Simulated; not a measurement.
# GeH3Br (SMILES [GeH3][Br]) at B3LYP/6-31G(d) (Cartesian functions)

Aim: the vertical electron affinity of GeH3Br at B3LYP/6-31G* (Cartesian functions), from 2 runs. 

Program for the calculation: unnamed code.

50 further runs of the same task are left out: 8 that didn't finish, 42 set aside as unsound or not needed.

**Experimental background.**

The values concern the free molecule in the gas phase, which has $C_{3v}$ symmetry and therefore three $a_1$ and three doubly degenerate $e$ fundamentals. A reference work on vibrational spectroscopy gives all six. The Ge–H stretches are at $2116\ \mathrm{cm^{-1}}$ ($\nu_1$, $a_1$) and $2127.0\ \mathrm{cm^{-1}}$ ($\nu_4$, $e$) [1]. The GeH$_3$ deformations follow at $833\ \mathrm{cm^{-1}}$ ($\nu_2$, $a_1$) and $871.4\ \mathrm{cm^{-1}}$ ($\nu_5$, $e$), and the GeH$_3$ rock at $578.1\ \mathrm{cm^{-1}}$ ($\nu_6$, $e$) [1]. The Ge–Br stretch is the lowest, at $305\ \mathrm{cm^{-1}}$ ($\nu_3$, $a_1$) [1]. These are observed fundamentals, not harmonic wavenumbers. The difference matters most for the two Ge–H stretches, where anharmonicity places the fundamental below the harmonic value by some tens of $\mathrm{cm^{-1}}$, more than the separation between the two modes.

For the Ge–Br bond length, one reference work gives $2.297\ \mathrm{Å}$ [2], and another gives $2.299\ \mathrm{Å}$, from microwave and infrared spectroscopy [3]. The two compiled values differ by only $0.002\ \mathrm{Å}$. They serve to check a calculated bond length to about a hundredth of an ångström, but not to decide between methods whose results differ by a few thousandths.

Sources

[1] a printed reference work, on vibrational frequencies of small polyatomic molecules
[2] a printed reference work, on bond lengths, covalent radii and electronegativity differences
[3] a printed reference work, on gas-phase molecular structures, bond lengths and angles

The runs below aren't set against these values.

**1. Starting point**

The species is GeH3Br (5 atoms), meant as a singlet with charge 0. As SMILES, `[GeH3][Br]`. The coordinates come from a PBE0-D4/def2-TZVP relaxation.

Bond lengths: Ge1–Br2 2.309 Å, Ge1–H3 1.532 Å, Ge1–H4 1.532 Å, Ge1–H5 1.532 Å. Angles: Br2–Ge1–H3 107.2°, Br2–Ge1–H4 107.2°, Br2–Ge1–H5 107.2°, H3–Ge1–H4 111.7°, H3–Ge1–H5 111.7°, H4–Ge1–H5 111.7°.

**2. A single-point energy at B3LYP/6-31G(d) (Cartesian functions)**

job.yaml reads:

```yaml
crystal:
  periodic: [false, false, false]
  atoms:
    - {symbol: Ge, position_ang: [0.139040, 0.013690, -0.129150]}
    - {symbol: Br, position_ang: [-1.548450, -0.152490, 1.438270]}
    - {symbol: H, position_ang: [0.128210, 1.452190, -0.655100]}
    - {symbol: H, position_ang: [-0.172230, -0.995930, -1.238090]}
    - {symbol: H, position_ang: [1.453450, -0.317450, 0.584070]}
basis:
  gaussian:
    orbitals: "6-31G*"
hamiltonian:
  xc: {name: B3LYP}
accuracy: high
output: {orbitals: {seedname: orbitals}}
```

Command:

```bash
$ dft run job.yaml --threads 1 --pin off --max-ram 3480MiB --events-out events.jsonl --progress --plain --runs-dir runs
```

What it wrote:

```text
Warning: RAYON_NUM_THREADS=1 ignored (pool sized by the plan → 1); use --threads N
Functional definition: B3LYP
  name "B3LYP"
  parameter a0 = 0.2
  parameter ax = 0.72
  parameter ac = 0.81
  exchange = (1 - a0 - ax)*slater_x + ax*b88_x + a0*exact_x
  correlation = (1 - ac)*vwn_rpa_c + ac*lyp_c
1367 factors; integrals over basis functions are off by at most 7.0e-9 eV
mean field evaluation 1: about -126600.1351 eV, gradient 1.6e1 eV
mean field evaluation 2: about -126600.1955 eV, gradient 1.7e1 eV
mean field evaluation 4: about -126600.4830 eV, gradient 3.1e-1 eV
mean field evaluation 8: about -126600.5352 eV, gradient 2.8e-2 eV
mean field evaluation 16: about -126600.5352 eV, gradient 6.9e-7 eV
mean field -126600.53521555 eV, -4652.4838562467 hartree, gradient 8.9e-9 eV, S^2 0.000000; 0 other end points of the search recorded, 0 dependent functions left out
reference -126600.53525134 eV, -4652.4838575619 hartree; 35, 35 occupied and 41, 41 virtual orbitals, 1367 factors
Total energy: -126600.53525134 eV, -4652.4838575619 hartree
```

It took 6 s on 1 thread of Arm Neoverse V1, shared host; peak memory 0.23 GiB.

**3. The doublet anion at the same level**

in.yaml reads:

```yaml
crystal:
  periodic: [false, false, false]
  atoms:
    - {symbol: Ge, position_ang: [0.139040, 0.013690, -0.129150]}
    - {symbol: Br, position_ang: [-1.548450, -0.152490, 1.438270]}
    - {symbol: H, position_ang: [0.128210, 1.452190, -0.655100]}
    - {symbol: H, position_ang: [-0.172230, -0.995930, -1.238090]}
    - {symbol: H, position_ang: [1.453450, -0.317450, 0.584070]}
basis:
  gaussian:
    orbitals: "6-31G*"
total_charge: -1
magnetization:
  spin_polarized: true
  initial_magnetization: 1
hamiltonian:
  xc: {name: B3LYP}
accuracy: high
output:
  orbitals: {seedname: orbitals}
```

Command:

```bash
$ dft run in.yaml --threads 1 --pin off --max-ram 3480MiB --events-out events.jsonl --progress --plain --runs-dir runs
```

What it wrote:

```text
Warning: RAYON_NUM_THREADS=1 ignored (pool sized by the plan → 1); use --threads N
[... 7 set-up lines as earlier in the session ...]
1370 factors; integrals over basis functions are off by at most 7.0e-9 eV
mean field evaluation 1: about -126598.4669 eV, gradient 1.8e1 eV
mean field evaluation 2: about -126598.2053 eV, gradient 2.1e1 eV
mean field evaluation 4: about -126599.3611 eV, gradient 7.7e-1 eV
mean field evaluation 8: about -126599.4313 eV, gradient 3.7e-2 eV
mean field evaluation 16: about -126599.4314 eV, gradient 6.8e-5 eV
mean field -126599.43137168 eV, -4652.4432907327 hartree, gradient 5.8e-8 eV, S^2 0.751406; 0 other end points of the search recorded, 0 dependent functions left out
reference -126599.43140665 eV, -4652.4432920179 hartree; 36, 35 occupied and 40, 41 virtual orbitals, 1370 factors
Total energy: -126599.43140665 eV, -4652.4432920179 hartree
```

It took 12 s on 1 thread of Arm Neoverse V1, shared host; peak memory 0.35 GiB.

**4. Results**

At B3LYP/6-31G* (Cartesian functions):

```
                                         quantity           value
                     singlet GeH3Br: total energy  -4652.48386 Eh
                      singlet GeH3Br: HOMO energy        -7.86 eV
                      singlet GeH3Br: LUMO energy        -0.91 eV
                    singlet GeH3Br: HOMO–LUMO gap         6.96 eV
                      doublet anion: total energy  -4652.44329 Eh
doublet anion: HOMO energy (highest over α and β)         3.11 eV
 doublet anion: LUMO energy (lowest over α and β)         4.86 eV
                              doublet anion: ⟨S²⟩           0.751
vertical electron affinity (to the doublet anion)       -1.104 eV
```

In words: The anion lies 1.10 eV (25 kcal/mol) above the neutral: the electron isn't bound at this level, and such a value depends on the basis. Without diffuse functions anions come out too high. The HOMO (doublet anion) lies at positive energy, 3.11 eV; only total energies tell whether the electron is bound.
